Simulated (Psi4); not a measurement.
**GeF2 (SMILES [F][Ge][F]) at SCAN/def2-QZVPP (density fitting, sweep point 12)**

Aim: the vertical electron affinity of GeF2 at SCAN/def2-QZVPP (density fitting, sweep point 12), from 2 runs. The job is set up through a Python script.

The results are computed with Psi4 1.11.

**Experimental background.**

Gas-phase and matrix data for the germanium difluoride molecule, GeF₂

All values here are compiled in reference works and describe the single GeF₂ molecule, not the solid difluoride. The structure is the best established part. Microwave spectroscopy of the gas gives an equilibrium Ge–F bond length of 1.7321 Å [3] and an equilibrium F–Ge–F angle of 97.17° [3] or 97.15° [4]. Being equilibrium parameters, they can be set directly beside a computed energy minimum. The electric dipole moment of the gas-phase molecule is 2.61 D [2].

The electronic origin T₀₀ of the lowest-lying ³B₁ state, measured from the ¹A₁ ground state by electronic spectroscopy of the gas, is 30582.7 cm⁻¹ [5]. It connects the vibrational ground levels of the two states and is neither a vertical excitation energy nor a difference between potential minima.

For the molecule held in a matrix, two sets of stretching wavenumbers are compiled. One places the symmetric stretch ν₁ at 692 cm⁻¹ and the antisymmetric stretch ν₃ at 663 cm⁻¹ [6]; the other has 685 and 655 cm⁻¹ [7]. The sets differ by 7 to 8 cm⁻¹, but in both the symmetric stretch is the higher of the two. The bend ν₂ is given as 263 cm⁻¹ [7], a value that may come from gas-phase work rather than from a matrix. Anharmonicity lowers the observed stretching fundamentals by roughly 1% relative to computed harmonic wavenumbers.

The enthalpy of formation of the gas from the elements at 298 K is −574 ± 20 kJ/mol [1]. An uncertainty of that size, about 0.2 eV per molecule, allows only a coarse check on computed energies.

Sources

[1] a printed reference work, on enthalpies of formation of free radicals
[2] a printed reference work, on electric dipole moments of small molecules
[3] a printed reference work, on gas-phase molecular structures, bond lengths and angles
[4] a printed reference work, on gas-phase structures of small inorganic molecules
[5] a printed reference work, on spectroscopy of triatomic heavy carbene analogs
[6] a printed reference work, on vibrational frequencies of triatomic metal halide molecules
[7] a printed reference work, on vibrational frequencies of triatomic metal halides

The runs below aren't set against these values.

### Step 1. The molecule

GeF2 has 3 atoms, charge 0, and is taken as a singlet. As SMILES, `[F][Ge][F]`. The shape is that of a PBE0-D4/def2-TZVP optimisation.

Bond lengths: F1–Ge2 1.745 Å, Ge2–F3 1.745 Å. Angles: F1–Ge2–F3 97.2°.

### Step 2. A single-point energy at SCAN/def2-QZVPP (density fitting, sweep point 12)

Input file f2ge.py:

```python
import psi4

psi4.set_memory(1600000000)
psi4.set_num_threads(1)
psi4.core.set_output_file('output.dat', False)

mol = psi4.geometry("""
F     -0.675900    -1.101800    -0.497500
Ge     0.637500    -0.295200     0.320200
F      0.027600     1.332100     0.164100
symmetry c1
""")

psi4.set_options({
    'basis': 'def2-QZVPP',
    'puream': True,
    'scf_type': 'df',
    'dft_radial_points': 99,
    'dft_spherical_points': 590,
})

e_tot, wfn = psi4.energy("scan", molecule=mol, return_wfn=True)
print('E =', round(e_tot, 9))
for k, v in sorted(psi4.core.scalar_variables().items()):
    print(f'{k:45s} {v:18.10f}')
```

Started as:

```
$ python f2ge.py
```

output.dat, cut to the lines that bear on the results:

```text
[...]
  Running in c1 symmetry.
[...]
  Nuclear repulsion =  191.062717603408373
[...]
  Multiplicity = 1
[...]
  Nalpha       = 25
  Nbeta        = 25
[...]
    Number of basis functions: 203
[...]
   @DF-RKS iter   1: -2275.51079167933676   -2.01129e+00   1.71726e-02 ADIIS/DIIS
[...]
   @DF-RKS iter   8: -2277.02232188065409   -1.13453e-07   6.82594e-07 DIIS
[...]
    Orbital Energies [Eh]
    ---------------------
    Doubly Occupied:
       1A   -398.306064     2A    -49.663504     3A    -44.145933
       4A    -44.143379     5A    -44.142296     6A    -24.471121
       7A    -24.471081     8A     -6.210696     9A     -4.363779
      10A     -4.357105    11A     -4.353736    12A     -1.193890
      13A     -1.186835    14A     -1.171845    15A     -1.169187
      16A     -1.164421    17A     -1.119973    18A     -1.088814
      19A     -0.517606    20A     -0.422914    21A     -0.395087
      22A     -0.393814    23A     -0.371025    24A     -0.357344
      25A     -0.296476
[...]
  @DF-RKS Final Energy: -2277.02232188065409
   => Energetics <=
    Nuclear Repulsion Energy =            191.0627176034083732
    One-Electron Energy =               -3555.0285722159546822
    Two-Electron Energy =                1187.0824100661095599
    DFT Exchange-Correlation Energy =    -100.1388773342169429
    Empirical Dispersion Energy =           0.0000000000000000
    VV10 Nonlocal Energy =                  0.0000000000000000
    Total Energy =                      -2277.0223218806540899
[...]
 Multipole Moments:
 ------------------------------------------------------------------------------------
     Multipole            Electronic (a.u.)      Nuclear  (a.u.)        Total (a.u.)
 ------------------------------------------------------------------------------------
 L = 1.  Multiply by 2.5417464519 to convert [e a0] to [Debye]
 Dipole X            :          2.9544028           -2.0857990            0.8686038
 Dipole Y            :         -1.1308856            0.7983941           -0.3324915
 Dipole Z            :         -0.0000000            0.0000000           -0.0000000
 Magnitude           :                                                    0.9300662
[...]
```

The script printed:

```text
E = -2277.022321881
CURRENT ENERGY                                  -2277.0223218807
CURRENT REFERENCE ENERGY                        -2277.0223218807
DD SOLVATION ENERGY                                 0.0000000000
DFT FUNCTIONAL TOTAL ENERGY                     -2277.0223218807
DFT TOTAL ENERGY                                -2277.0223218807
DFT VV10 ENERGY                                     0.0000000000
DFT XC ENERGY                                    -100.1388773342
GRID ELECTRONS ALPHA                               25.0000001169
GRID ELECTRONS BETA                                25.0000001169
GRID ELECTRONS TOTAL                               50.0000002338
NUCLEAR REPULSION ENERGY                          191.0627176034
ONE-ELECTRON ENERGY                             -3555.0285722160
PCM POLARIZATION ENERGY                             0.0000000000
PE ENERGY                                           0.0000000000
SCF ITERATION ENERGY                            -2277.0223218807
SCF ITERATIONS                                      8.0000000000
SCF TOTAL ENERGY                                -2277.0223218807
TWO-ELECTRON ENERGY                              1187.0824100661
XC GRID RADIAL POINTS                              99.0000000000
XC GRID SPHERICAL POINTS                          590.0000000000
XC GRID TOTAL POINTS                           169018.0000000000
```

Run time: 20 s. Hardware: 1 thread of Intel Xeon 6975P-C (Granite Rapids), shared host; peak memory 1.2 GiB.

### Step 3. The doublet anion, same level

Input file calc.py:

```python
import psi4

psi4.set_memory(1600000000)
psi4.set_num_threads(1)
psi4.core.set_output_file('run.log', False)

geom = psi4.geometry("""
-1 2
F     -0.675900    -1.101800    -0.497500
Ge     0.637500    -0.295200     0.320200
F      0.027600     1.332100     0.164100
symmetry c1
""")

psi4.set_options({
    'basis': 'def2-QZVPP',
    'reference': 'uks',
    'puream': True,
    'scf_type': 'df',
    'dft_radial_points': 99,
    'dft_spherical_points': 590,
    'maxiter': 150,
})

energy_value, wavefunction = psi4.energy("scan", return_wfn=True)
print(f'scan energy: {energy_value:.10f} Eh')
for k, v in sorted(psi4.core.scalar_variables().items()):
    print(f'{k:45s} {v:18.10f}')
```

Started as:

```
$ python calc.py
```

run.log, cut to the lines that bear on the results:

```text
[...]
  Running in c1 symmetry.
[...]
  Nuclear repulsion =  191.062717603408373
[...]
  Multiplicity = 2
[...]
  Nalpha       = 26
  Nbeta        = 25
[...]
    Number of basis functions: 203
[...]
   @DF-UKS iter   1: -2275.22769198697461   -1.72819e+00   1.78338e-02 ADIIS/DIIS
[...]
   @DF-UKS iter  10: -2277.04431109028246   -3.96667e-08   3.14390e-07 DIIS
[...]
   @S^2 Observed:                7.577442510E-01
[...]
    Orbital Energies [Eh]
    ---------------------
    Alpha Occupied:
       1A   -398.020728     2A    -49.379171     3A    -43.860293
       4A    -43.859829     5A    -43.859332     6A    -24.233432
       7A    -24.233367     8A     -5.927506     9A     -4.077178
      10A     -4.074490    11A     -4.074020    12A     -0.933075
      13A     -0.922141    14A     -0.887904    15A     -0.886451
      16A     -0.885521    17A     -0.867303    18A     -0.841446
      19A     -0.280158    20A     -0.192219    21A     -0.167770
      22A     -0.165469    23A     -0.144291    24A     -0.131233
      25A     -0.057310    26A      0.082399
    Alpha Virtual:
[...]
  @DF-UKS Final Energy: -2277.04431109028246
   => Energetics <=
    Nuclear Repulsion Energy =            191.0627176034083732
    One-Electron Energy =               -3568.0958467170121367
    Two-Electron Energy =                1200.3865510790906228
    DFT Exchange-Correlation Energy =    -100.3977330557694216
    Empirical Dispersion Energy =           0.0000000000000000
    VV10 Nonlocal Energy =                  0.0000000000000000
    Total Energy =                      -2277.0443110902824628
[...]
 Multipole Moments:
 ------------------------------------------------------------------------------------
     Multipole            Electronic (a.u.)      Nuclear  (a.u.)        Total (a.u.)
 ------------------------------------------------------------------------------------
 L = 1.  Multiply by 2.5417464519 to convert [e a0] to [Debye]
 Dipole X            :          2.2226096           -2.0857990            0.1368106
 Dipole Y            :         -0.8507260            0.7983941           -0.0523319
 Dipole Z            :         -0.0000000            0.0000000           -0.0000000
 Magnitude           :                                                    0.1464779
[...]
```

On the terminal:

```text
scan energy: -2277.0443110903 Eh
CURRENT ENERGY                                  -2277.0443110903
CURRENT REFERENCE ENERGY                        -2277.0443110903
DD SOLVATION ENERGY                                 0.0000000000
DFT FUNCTIONAL TOTAL ENERGY                     -2277.0443110903
DFT TOTAL ENERGY                                -2277.0443110903
DFT VV10 ENERGY                                     0.0000000000
DFT XC ENERGY                                    -100.3977330558
GRID ELECTRONS ALPHA                               26.0000001007
GRID ELECTRONS BETA                                25.0000001100
GRID ELECTRONS TOTAL                               51.0000002108
NUCLEAR REPULSION ENERGY                          191.0627176034
ONE-ELECTRON ENERGY                             -3568.0958467170
PCM POLARIZATION ENERGY                             0.0000000000
PE ENERGY                                           0.0000000000
SCF ITERATION ENERGY                            -2277.0443110903
SCF ITERATIONS                                     10.0000000000
SCF TOTAL ENERGY                                -2277.0443110903
TWO-ELECTRON ENERGY                              1200.3865510791
XC GRID RADIAL POINTS                              99.0000000000
XC GRID SPHERICAL POINTS                          590.0000000000
XC GRID TOTAL POINTS                           169018.0000000000
```

Wall time 29 s (1 thread of Intel Xeon 6975P-C (Granite Rapids), shared host); peak memory 1.3 GiB.

### Step 4. Outcome

Level: SCAN/def2-QZVPP (density fitting, sweep point 12).

| quantity | value |
| --- | --- |
| singlet GeF2: total energy | -2277.02232 Eh |
| singlet GeF2: dipole moment | 2.36 D |
| singlet GeF2: HOMO energy | -8.07 eV |
| singlet GeF2: LUMO energy | -3.38 eV |
| singlet GeF2: HOMO–LUMO gap | 4.69 eV |
| doublet anion: total energy | -2277.04431 Eh |
| doublet anion: HOMO energy (highest over α and β) | 2.24 eV |
| doublet anion: LUMO energy (lowest over α and β) | 4.03 eV |
| doublet anion: ⟨S²⟩ | 0.758 |
| vertical electron affinity (to the doublet anion) | 0.598 eV |

At fixed nuclei the extra electron is bound by 0.60 eV (13.8 kcal/mol). The basis has no diffuse functions, so the error can be as large as this value. The HOMO (doublet anion) lies at positive energy, 2.24 eV, as semi-local functionals often give for anions; only total energies tell whether the electron is bound.
